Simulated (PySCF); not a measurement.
# doublet CH6Si+ at 6 levels

Wanted: a comparison of 6 runs (UB3LYP/def2-TZVP, UBLYP/def2-TZVP, UM06-L/def2-TZVP, UPBE/def2-TZVP, USVWN5/def2-TZVP, UCCSD(T)/def2-TZVP) of doublet CH6Si+. The job is set up through a Python script.

The results are computed with PySCF 2.14.0.

**What is known from experiment.**

Methylsilane is a symmetric rotor whose threefold axis runs along the C–Si bond. A compilation of rotational spectroscopy gives the rotational constant B, perpendicular to that axis, as 10968.96 MHz [5]. The compiled C–Si bond length is 1.867 Å [4], and the compiled electric dipole moment of the gas-phase molecule is 0.735 D [1].

The gas-phase heat of formation from the elements is listed as −8.0 kcal/mol, a compiled experimental value [3]. For breaking one Si–H bond to give CH₃SiH₂ and H, a reference work lists an enthalpy of 374.9 kJ/mol at 298 K [6]; this is an older value, and later work puts it higher. Zero-point energy, only partly offset by thermal terms, places this enthalpy roughly 20 kJ/mol below the static bond energy.

Fragmentation on ionization was studied in the gas phase by electron impact with the retarding potential difference method. The compiled appearance energies are 11.45 ± 0.05 eV for CH₄Si⁺, formed with loss of H₂, 11.80 ± 0.05 eV for CH₅Si⁺, formed with loss of H, and 14.05 ± 0.05 eV for CH₃Si⁺, formed with loss of H₂ and H [2]. Among these three channels, loss of H₂ thus opens first, 0.35 eV below loss of a hydrogen atom. These energies are onsets of ion formation, not adiabatic reaction energies.

Sources

[1] a printed reference work, on gas-phase electric dipole moments of small molecules
[2] a printed reference work, on ionization and appearance potentials of silicon compounds
[3] a printed reference work, on calculated and experimental heats of formation of molecules
[4] a printed reference work, on pi bonding and geometry of small molecules
[5] a printed reference work, on rotational energy levels of symmetric rotor molecules
[6] a printed reference work, on bond dissociation energies of polyatomic molecules

This is context; the session makes no direct comparison.

### Step 1. The system as given

CH6Si+ has 8 atoms, charge +1, and is taken as a doublet. SMILES of the parent species: `C[SiH3]`. Geometry: relaxed at PBE0-D4/def2-TZVP. That shape belongs to the parent species and isn't relaxed for this state.

Bond lengths: C1–Si2 1.871 Å, C1–H3 1.092 Å, C1–H4 1.092 Å, C1–H5 1.092 Å, Si2–H6 1.488 Å, Si2–H7 1.488 Å, Si2–H8 1.488 Å. Some angles: C1–Si2–H6 110.7°, C1–Si2–H7 110.7°, C1–Si2–H8 110.7°, Si2–C1–H3 110.8°, Si2–C1–H4 110.8°, Si2–C1–H5 110.8°, H6–Si2–H7 108.2°, H6–Si2–H8 108.2°, H7–Si2–H8 108.2°, H3–C1–H4 108.1°.

### Step 2. A single-point energy at UB3LYP/def2-TZVP (run 1)

Contents of job.py:

```python
from pyscf import gto, dft

mol = gto.Mole()
mol.atom = [
    ('C', (-0.181500, 0.239740, -0.940300)),
    ('Si', (0.162420, -0.214550, 0.841500)),
    ('H', (-1.240470, 0.112510, -1.175580)),
    ('H', (0.395470, -0.391420, -1.619800)),
    ('H', (0.086600, 1.280720, -1.133860)),
    ('H', (-0.624960, 0.646220, 1.765390)),
    ('H', (1.605560, -0.040010, 1.159870)),
    ('H', (-0.203110, -1.633210, 1.102780)),
]
mol.basis = 'def2-tzvp'
mol.charge = 1
mol.spin = 1
mol.verbose = 4
mol.max_memory = 1860
mol.build()

ks = dft.UKS(mol, xc='b3lyp')
ks.conv_tol = 1e-10
ks.grids.level = 5
ks.kernel()
if not ks.converged:
    ks = ks.newton().run(ks.mo_coeff, ks.mo_occ)

e_final = ks.e_tot
print('E(%s) = %.9f' % ('B3LYP', e_final))
```

Run with:

```sh
OMP_NUM_THREADS=1 python job.py
```

Log:

```text
PySCF version 2.14.0

[... 56 lines left out ...]
WARN: beta  nocc = 12  HOMO -0.363391536036993 >= LUMO -0.363391296442597
[... 1 line left out ...]
WARN: HOMO -0.363391296442598 >= LUMO -0.363391296442597
[... 78 lines left out ...]
converged SCF energy = -330.834785374435  <S^2> = 0.7568842  2S+1 = 2.0068724
E(B3LYP) = -330.834785374
```

Wall time 53 s (1 thread of Arm Neoverse V2, shared host); peak memory 0.55 GiB.

### Step 3. A single-point energy at UBLYP/def2-TZVP (run 2)

Contents of geometry.xyz:

```xyz
8
CH6Si
C     -0.181500     0.239740    -0.940300
Si     0.162420    -0.214550     0.841500
H     -1.240470     0.112510    -1.175580
H      0.395470    -0.391420    -1.619800
H      0.086600     1.280720    -1.133860
H     -0.624960     0.646220     1.765390
H      1.605560    -0.040010     1.159870
H     -0.203110    -1.633210     1.102780
```

Contents of run.py:

```python
from pyscf import gto, dft

mol = gto.M(
    atom='geometry.xyz',
    max_memory=1860,
    basis='def2-tzvp',
    verbose=3,
    spin=1,
    charge=1,
)

calc0 = dft.UKS(mol)
calc0.xc = 'blyp'
calc0.conv_tol = 1e-10
calc0.grids.level = 5
calc0.kernel()
if not calc0.converged:
    calc0 = calc0.newton().run(calc0.mo_coeff, calc0.mo_occ)

etot = calc0.e_tot
print('Final energy', etot)
```

Run with:

```sh
OMP_NUM_THREADS=1 python run.py
```

Log:

```text
WARN: HOMO -0.344034120561903 >= LUMO -0.344034120561901

WARN: HOMO -0.531060941909731 >= LUMO -0.530146933704378

WARN: HOMO -0.530940088836031 >= LUMO -0.530601077203624

SCF not converged.
SCF energy = -330.780602078065 after 50 cycles  <S^2> = 0.75364025  2S+1 = 2.0036369
converged SCF energy = -330.780602086992  <S^2> = 0.75364015  2S+1 = 2.0036368
Final energy -330.7806020869916
```

It took 1.7 min on 1 thread of Arm Neoverse V2, shared host; peak memory 0.75 GiB.

### Step 4. The energy at UM06-L/def2-TZVP (run 3)

Contents of job.py:

```python
from pyscf import gto, dft

mol = gto.M(
    atom=[
    ('C', (-0.181500, 0.239740, -0.940300)),
    ('Si', (0.162420, -0.214550, 0.841500)),
    ('H', (-1.240470, 0.112510, -1.175580)),
    ('H', (0.395470, -0.391420, -1.619800)),
    ('H', (0.086600, 1.280720, -1.133860)),
    ('H', (-0.624960, 0.646220, 1.765390)),
    ('H', (1.605560, -0.040010, 1.159870)),
    ('H', (-0.203110, -1.633210, 1.102780)),
],
    verbose=3,
    charge=1,
    spin=1,
    max_memory=1860,
    basis='def2-tzvp',
)

ks = dft.UKS(mol)
ks.xc = 'm06-l'
ks.conv_tol = 1e-10
ks.grids.level = 5
ks.kernel()
if not ks.converged:
    ks = ks.newton().run(ks.mo_coeff, ks.mo_occ)

e_final = ks.e_tot
print('Final energy', e_final)
```

Run with:

```sh
OMP_NUM_THREADS=1 python job.py
```

Log:

```text
WARN: HOMO -0.362541023123815 >= LUMO -0.36254102312381

converged SCF energy = -330.806484842005  <S^2> = 0.75507328  2S+1 = 2.0050669
Final energy -330.8064848420052
```

Wall time 2.9 min (1 thread of Arm Neoverse V2, shared host); peak memory 0.6 GiB.

Runs 4 to 5 aren't shown in full; the table further down has their settings and results.

### Step 5. A single-point energy at UCCSD(T)/def2-TZVP (run 6)

Contents of input.xyz:

```xyz
8
CH6Si
C     -0.181500     0.239740    -0.940300
Si     0.162420    -0.214550     0.841500
H     -1.240470     0.112510    -1.175580
H      0.395470    -0.391420    -1.619800
H      0.086600     1.280720    -1.133860
H     -0.624960     0.646220     1.765390
H      1.605560    -0.040010     1.159870
H     -0.203110    -1.633210     1.102780
```

Contents of calc.py:

```python
from pyscf import gto, scf, cc

mol = gto.Mole()
mol.atom = 'input.xyz'
mol.basis = 'def2-tzvp'
mol.verbose = 3
mol.spin = 1
mol.max_memory = 1860
mol.charge = 1
mol.build()

calc0 = scf.UHF(mol)
calc0.conv_tol = 1e-10
calc0.kernel()
if not calc0.converged:
    calc0 = calc0.newton().run(calc0.mo_coeff, calc0.mo_occ)

mycc = cc.CCSD(calc0, frozen=6)
mycc.kernel()
e_t = mycc.ccsd_t()
energy = mycc.e_tot + e_t
print(f'total energy: {energy:.8f} hartree')
```

Run with:

```sh
OMP_NUM_THREADS=1 python calc.py
```

Log:

```text
converged SCF energy = -329.924968537165  <S^2> = 0.76013986  2S+1 = 2.0101143
E(UCCSD) = -330.2337112075992  E_corr = -0.3087426704345247
UCCSD(T) correction = -0.00894280006250281
total energy: -330.24265401 hartree
```

Run time: 2.3 min. Hardware: 1 thread of Arm Neoverse V2, shared host; peak memory 4.2 GiB.

### Step 6. The series

```
run               level  integration grid  frozen core orbitals  energy (Eh)  HOMO energy (eV)  LUMO energy (eV)   ⟨S²⟩  wall time
  1    UB3LYP/def2-TZVP                 5                     –  -330.834785            -15.51            -14.12  0.757       53 s
  2     UBLYP/def2-TZVP                 5                     –  -330.780602            -14.54            -14.50  0.754    1.7 min
  3    UM06-L/def2-TZVP                 5                     –  -330.806485            -14.89            -14.69  0.755    2.9 min
  4      UPBE/def2-TZVP                 5                     –  -330.593419            -14.66            -14.58  0.754       94 s
  5    USVWN5/def2-TZVP                 5                     –  -329.228384            -14.67            -14.66  0.752    4.3 min
  6  UCCSD(T)/def2-TZVP                 –                     6  -330.242654            -18.77             -9.20  0.760    2.3 min
```

### Step 7. Summary of results

```
                                                         quantity          value
                                              run 6: total energy  -330.24265 Eh
run 6: HOMO energy (Hartree–Fock orbitals) (highest over α and β)      -18.77 eV
 run 6: LUMO energy (Hartree–Fock orbitals) (lowest over α and β)       -9.20 eV
               run 6: correlation energy (6 core orbitals frozen)     -317.7 mEh
                                            run 6: (T) correction      -8.94 mEh
                         run 6: ⟨S²⟩ of the reference determinant          0.760
                                             run 6: T1 diagnostic          0.017
```

In words: Totals of different functionals can't be ranked against each other. All runs together took 14 min, the longest 4.3 min.
